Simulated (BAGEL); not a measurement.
# GeH4 (germane) at NEVPT2(8,8)/def2-TZVP (density fitting with cc-pvqz-jkfit)

Aim: the vertical ionisation energy of GeH4 (germane) at NEVPT2(8,8)/def2-TZVP (density fitting with cc-pvqz-jkfit), from 2 runs. 

The calculation is run with BAGEL 1.2.2.

1 further run of the same task is left out (set aside as unsound or not needed). Runs told in other sessions of the task aren't counted.

**Experimental background.**

All the values below are taken from reference works and serve as general checks on a calculation rather than fine tests.

The Ge-H bond length of the tetrahedral molecule is given as 1.5251 Å, from infrared and Raman spectroscopy [2], and as 1.527 Å [1]. The two differ by about 0.002 Å, so either can serve as the reference for a computed geometry.

The fundamentals from vibrational spectroscopy are ν1 (a1) at 2106 cm⁻¹, ν2 (e) at 930.9 cm⁻¹, ν3 (t2) at 2113.6 cm⁻¹ and ν4 (t2) at 819.3 cm⁻¹ [3]. The antisymmetric stretch is also listed at 2114 cm⁻¹ [1]. In these older values the two stretches lie about 8 cm⁻¹ apart; later high-resolution work puts them closer still, within roughly 1 cm⁻¹, so their order is a poor test of a harmonic calculation. Against a static calculation, zero-point motion lengthens the bond by roughly 0.01 Å, and anharmonicity lowers the stretching fundamentals by roughly 80 cm⁻¹ from their harmonic values.

Soft X-ray absorption shows Ge 3p excitation lines at 124.7 and 129.7 eV [4]. These compare with energies of core-excited states, not with ground-state orbital energies.

The ⁷³Ge NMR shift is −283.7 ppm relative to Me4Ge [5], probably measured in the liquid or in solution rather than in the gas, so it is only a rough guide for the free molecule; a computed counterpart needs the shielding of both molecules at the same level of theory.

Two energies call for caution. The proton affinity, for formation of GeH5⁺, is 166.2 kcal/mol from work of 1980 [6]; it is tied to the scale of its time, and the later scale is higher. The first ionisation potential is listed as 11.33 eV [6], an old onset value well above the adiabatic threshold of about 10.5 eV from later photoionisation work, and it is not a sound reference for an adiabatic calculation.

Sources

[1] a printed reference work, on XH stretching frequencies of simple hydrides
[2] a printed reference work, on gas-phase molecular structures, bond lengths and angles
[3] a printed reference work, on vibrational frequencies of small polyatomic molecules
[4] a printed reference work, on synchrotron absorption and photoionization spectroscopy of molecules
[5] a printed reference work, on NMR chemical shifts of germanium, tin and lead
[6] a printed reference work, on gas-phase ion energetics and ionization potentials

The runs below aren't set against these values.

## (1) The structure to begin with

GeH4: 5 atoms, total charge 0, spin state singlet. As SMILES, `[GeH4]`. The coordinates come from a PBE0-D4/def2-TZVP relaxation.

Bond lengths: Ge1–H2 1.534 Å, Ge1–H3 1.534 Å, Ge1–H4 1.534 Å, Ge1–H5 1.534 Å. Angles: H2–Ge1–H3 109.5°, H2–Ge1–H4 109.5°, H2–Ge1–H5 109.5°, H3–Ge1–H4 109.5°, H3–Ge1–H5 109.5°, H4–Ge1–H5 109.5°.

## (2) A single-point energy at NEVPT2(8,8)/def2-TZVP (density fitting with cc-pvqz-jkfit)

Contents of job.json:

```json
{ "bagel" : [

{
  "title" : "molecule",
  "basis" : "def2-tzvp.json",
  "df_basis" : "cc-pvqz-jkfit",
  "angstrom" : true,
  "geometry" : [
    { "atom" : "Ge", "xyz" : [    0.000100,    0.000100,    0.000000 ] },
    { "atom" : "H", "xyz" : [    1.148100,   -0.756300,    0.680600 ] },
    { "atom" : "H", "xyz" : [   -1.238800,   -0.030000,    0.904200 ] },
    { "atom" : "H", "xyz" : [   -0.329200,   -0.669100,   -1.340600 ] },
    { "atom" : "H", "xyz" : [    0.419800,    1.455400,   -0.244100 ] }
  ]
},
{
  "title" : "hf"
},
{
  "title" : "casscf",
  "nstate" : 1,
  "nact" : 8,
  "nclosed" : 14,
  "maxiter" : 200,
  "natocc" : true
},
{
  "title" : "nevpt2",
  "nstate" : 1,
  "nact" : 8,
  "nclosed" : 14,
  "maxiter" : 200,
  "natocc" : true,
  "ncore" : 9
},
{
  "title" : "print",
  "file" : "orbitals.molden",
  "orbitals" : true
}

]}
```

The basis set def2-TZVP is read from a file made from the Basis Set Exchange's data (not shown).

Started as:

```
$ BAGEL_NUM_THREADS=1 BAGEL job.json > job.out
```

What it wrote:

```text
* using 1 threads per process

  ===============================================================
  ===============================================================

  *** Geometry ***

  { "atom" : "Ge", "xyz" : [      0.000189,      0.000189,      0.000000 ] },
  { "atom" : "H", "xyz" : [      2.169595,     -1.429200,      1.286148 ] },
  { "atom" : "H", "xyz" : [     -2.340993,     -0.056692,      1.708690 ] },
  { "atom" : "H", "xyz" : [     -0.622098,     -1.264416,     -2.533367 ] },
  { "atom" : "H", "xyz" : [      0.793307,      2.750307,     -0.461282 ] },

  Number of auxiliary basis functions:      422

  Since a DF basis is specified, we compute 2- and 3-index integrals:
    o Being stored without compression. Storage requirement is 0.018 GB

  Number of basis functions:       72
  Number of electrons      :       36

    * METHOD: MOLECULE                             0.16

  *** RHF ***

  === Nuclear Repulsion ===
    45.4204241998

      * DIIS with orbital gradients will be used.

  === RHF iteration (def2-tzvp.json) ===
      0      -2077.65227495          0.00870273           0.04
      1      -2077.67590924          0.00253742           0.04
      2      -2077.67812293          0.00049208           0.04
      3      -2077.67817388          0.00015227           0.04
      4      -2077.67818104          0.00002155           0.04
      5      -2077.67818126          0.00000292           0.04
      6      -2077.67818126          0.00000046           0.04
      7      -2077.67818126          0.00000004           0.04
      8      -2077.67818126          0.00000001           0.03
    * SCF iteration converged.

    * Permanent dipole moment:
           (   -0.000224,    -0.000156,     0.000028) a.u.

    * METHOD: HF                                   0.49

  ---------------------------
      CASSCF calculation
  ---------------------------

    * nstate   :      1
    * nclosed  :     14
    * nact     :      8
    * nvirt    :     50
  === CASSCF iteration (def2-tzvp.json) ===

    * Using the second-order algorithm

      0  0     -2077.68837275     8.93e-04      0.05

      1  0     -2077.72127136     2.18e-03      0.24

      2  0     -2077.73478041     4.29e-04      0.23

      3  0     -2077.73616812     3.20e-04      0.26

      4  0     -2077.73631859     2.07e-04      0.25

      5  0     -2077.73634568     1.03e-04      0.25

      6  0     -2077.73635084     4.76e-05      0.24

      7  0     -2077.73635182     2.13e-05      0.25

      8  0     -2077.73635201     9.36e-06      0.25

      9  0     -2077.73635204     4.10e-06      0.26

     10  0     -2077.73635205     1.79e-06      0.27

     11  0     -2077.73635205     7.80e-07      0.25

     12  0     -2077.73635205     3.40e-07      0.25

     13  0     -2077.73635205     1.48e-07      0.22

     14  0     -2077.73635205     6.45e-08      0.22

     15  0     -2077.73635205     2.81e-08      0.23

     16  0     -2077.73635205     1.22e-08      0.21

     17  0     -2077.73635205     5.31e-09      0.20

    * Second-order optimization converged. *

     guess   0:   closed 1111....             open ........

  === FCI iteration ===

      0  0     -2077.67731808     3.98e-03      0.00
      1  0     -2077.73386996     1.08e-03      0.00
      2  0     -2077.73623618     2.49e-04      0.00
      3  0     -2077.73634784     4.98e-05      0.00
      4  0     -2077.73635187     9.38e-06      0.00
      5  0     -2077.73635204     2.44e-06      0.00
      6  0     -2077.73635205     5.35e-07      0.00
      7  0     -2077.73635205     1.17e-07      0.00
      8  0     -2077.73635205     3.25e-08      0.00
      9  0     -2077.73635205     8.02e-09      0.00
     10  0     -2077.73635205     1.42e-09      0.00
     11  0     -2077.73635205     3.18e-10      0.00
     12  0 *   -2077.73635205     6.22e-11      0.00

     * ci vector, state   0, <S^2> = 0.0000
       2222....     0.9775636260

    * METHOD: CASSCF                               4.23

    * freezing 9 orbitals

  === DF-NEVPT2 calculation ===

    * 3-index integral transformation done
    * assembly done

      NEVPT2 correlation energy:   -0.2095690594      0.11

          (+0)     -0.1026717555
          (+0)'    -0.0082807547
          (+1)     -0.0036602305
          (+1)'    -0.0007499553
          (+2)     -0.0002314456
          (-1)     -0.0215984960
          (-1)'    -0.0223982238
          (-2)     -0.0499781981

      NEVPT2 total energy:       -2077.9459211108

    * METHOD: NEVPT2                               8.44

    * METHOD: PRINT                                0.01

  ===============================================================
```

Run time: 14 s. Hardware: 1 thread of Arm Neoverse V1, shared host; peak memory 0.56 GiB.

(Part 1 of 2 ends here.)
